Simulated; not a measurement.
# Lutetium, hcp under PBE: testing the Methfessel-Paxton smearing

A convergence test of the Methfessel-Paxton smearing width. The geometry was relaxed under PBE beforehand and stays fixed; 7 values are run, from 0.01 to 1.0 eV. Wanted are the values from which on the energy stays within 10 and 1 meV/atom, and the pressure within 0.5 GPa, of the narrowest run. Within the series other settings stay, but some runs also write fields, which adds to their time. Spin polarisation is left out.

Method: DFT PBE, plane waves with PAW, scalar-relativistic.

**1. The system as given**

The structure is hexagonal, space group P6_3/mmc (No. 194). Conventional cell: a = 3.507 Å, b = 3.507 Å, c = 5.477 Å, α = 90.00°, β = 90.00°, γ = 120.00°. Around Lu (site symmetry -6m2) lie 12 Lu at 3.41 to 3.51 Å.

Coordinates:

```xyz
2
Lattice="3.5071 0.0000 0.0000 -1.7535 3.0372 0.0000 0.0000 0.0000 5.4773" Properties=species:S:1:pos:R:3 pbc="T T T"
Lu    0.0000    2.0248    1.3693
Lu    1.7535    1.0124    4.1080
```

**2. With a width of 0.01 eV**

The run at 0.01 eV.

File input.yaml:

```yaml
crystal:
  lattice:
    - [3.5070808964, 0.0, 0.0]
    - [-1.7535404482, 3.0372211494, 0.0]
    - [0.0, 0.0, 5.4772888711]
  atoms:
    - { symbol: Lu, position: [0.3333333333, 0.6666666667, 0.25] }
    - { symbol: Lu, position: [0.6666666667, 0.3333333333, 0.75] }
hamiltonian:
  xc: pbe
  pseudopotentials:
    kind: paw
    paw:
      Lu: "pseudopotentials/Lu.paw"
basis:
  ecutwfc: 420
  fft_grid_basis: typed
kpoints:
  mp_grid: { grid: [10, 10, 6], shift: [0, 0, 0] }
magnetization:
  spin_polarized: false
scf:
  occupations: { method: methfessel_paxton, width: 0.01 }
  lower_state_search: "off"
output:
  stress: true
```

Run with:

```console
dft run input.yaml --threads 1 --pin off --max-ram 3584MiB --backend cpu --events-out ev --progress --plain --runs-dir out
```

**3. With a width of 0.03 eV**

The run at 0.03 eV.

input.yaml, as its differences from that of step 2:

```diff
@@ -22,3 +22,3 @@
 scf:
-  occupations: { method: methfessel_paxton, width: 0.01 }
+  occupations: { method: methfessel_paxton, width: 0.03 }
   lower_state_search: "off"
@@ -26 +26,5 @@
   stress: true
+  write_density: true
+  write_potential: true
+  elf: true
+  volumetric_format: npy
```

**4. With a width of 0.1 eV**

The run at 0.1 eV.

input.yaml, as its differences from that of step 3:

```diff
@@ -22,3 +22,3 @@
 scf:
-  occupations: { method: methfessel_paxton, width: 0.03 }
+  occupations: { method: methfessel_paxton, width: 0.1 }
   lower_state_search: "off"
@@ -26,5 +26 @@
   stress: true
-  write_density: true
-  write_potential: true
-  elf: true
-  volumetric_format: npy
```

**5. With a width of 0.2 eV**

The run at 0.2 eV.

input.yaml, as its differences from that of step 4:

```diff
@@ -22,3 +22,3 @@
 scf:
-  occupations: { method: methfessel_paxton, width: 0.1 }
+  occupations: { method: methfessel_paxton, width: 0.2 }
   lower_state_search: "off"
@@ -26 +26,5 @@
   stress: true
+  write_density: true
+  write_potential: true
+  elf: true
+  volumetric_format: npy
```

**6. With a width of 0.3 eV**

The run at 0.3 eV.

input.yaml, as its differences from that of step 5:

```diff
@@ -22,3 +22,3 @@
 scf:
-  occupations: { method: methfessel_paxton, width: 0.2 }
+  occupations: { method: methfessel_paxton, width: 0.3 }
   lower_state_search: "off"
@@ -26,5 +26 @@
   stress: true
-  write_density: true
-  write_potential: true
-  elf: true
-  volumetric_format: npy
```

**7. With a width of 0.6 eV**

The run at 0.6 eV.

input.yaml, as its differences from that of step 6:

```diff
@@ -22,3 +22,3 @@
 scf:
-  occupations: { method: methfessel_paxton, width: 0.3 }
+  occupations: { method: methfessel_paxton, width: 0.6 }
   lower_state_search: "off"
```

**8. With a width of 1.0 eV**

The run at 1.0 eV.

input.yaml, as its differences from that of step 7:

```diff
@@ -22,3 +22,3 @@
 scf:
-  occupations: { method: methfessel_paxton, width: 0.6 }
+  occupations: { method: methfessel_paxton, width: 1.0 }
   lower_state_search: "off"
```

(Steps that only read results are left out.)

**Question.** What will these runs give?

As calculated:

| quantity | value |
| --- | --- |
| E(σ → 0) stays within 10 meV/atom of 0.01 eV | up to 0.6 eV |
| E(σ → 0) stays within 1 meV/atom | up to 0.2 eV |
| pressure stays within 0.5 GPa | up to 1.0 eV |
| pressure at 0.01 eV | -0.27 GPa |
| energy of a separate run on a finer mesh (17×17×10) | +0.1 meV/atom from 0.01 eV |

**Reading.** At 1.0 eV the energy differs by -24.5 meV/atom and the pressure by +0.4 GPa. Over the range F shifts by -35.6 meV/atom, while E(σ → 0) shifts by -24.5. This scheme cancels the term in the square of the width, so F moves little up to 0.2 eV. The mesh (10×10×6) is fixed, so the narrowest widths carry a k-point error of their own. A run on a finer mesh agrees with the yardstick to 1 meV/atom.

**Sources of the measured values.**

The values below are compiled ones from reference works and refer to bulk metal. The hcp phase is the stable form of lutetium at ambient pressure.

At 297 K the lattice constants are a = 3.5052 Å and c = 5.5494 Å [1], so the axial ratio lies below the ideal value for close-packed spheres. Thermal expansion, much stronger along c than along a, and zero-point motion make this cell larger than a static one, by roughly 0.3 % in mean length.

The density is given as 9.842 g/cm³ [3], as 9.84 g/cm³ [4], and as 9.842 g/cm³ at 20 °C [5]. These figures differ only in rounding, and they match the density implied by the cell. Because reference works often copy one another, the agreement is not independent confirmation.

The standard entropy at 298 K is 51.0 J/(mol K) [6]. The 4f shell of lutetium is full, so this entropy contains no contribution from disordered 4f moments. The standard enthalpy of sublimation to gaseous atoms is 427.6 kJ/mol [7].

The bulk modulus at room temperature is 47.6 GPa [2].

Lutetium readily dissolves hydrogen, which expands the lattice, so measured values depend on the purity of the metal. The compiled values suit a general comparison with calculation better than a fine test.

Sources

[1] a printed reference work, on crystal structure data of rare earth metals
[2] a printed reference work, on magnetic and structural properties of rare earth metals
[3] a printed reference work, on physical and magnetic constants of rare-earth metals
[4] a printed reference work, on magnetic properties of rare earth metals
[5] a printed reference work, on unit conversions and physical properties of metals
[6] a printed reference work, on thermodynamic properties of rare-earth metals
[7] a printed reference work, on standard thermodynamic properties of inorganic substances

Cost: 8 timed runs behind this (inputs of 2 atoms) took 8.4 to 47 s of wall time each (median 11 s), on one thread of Intel Xeon Platinum 8259CL (Skylake/Cascade Lake). The hosts were shared, so the times are rough. The program was a development build.
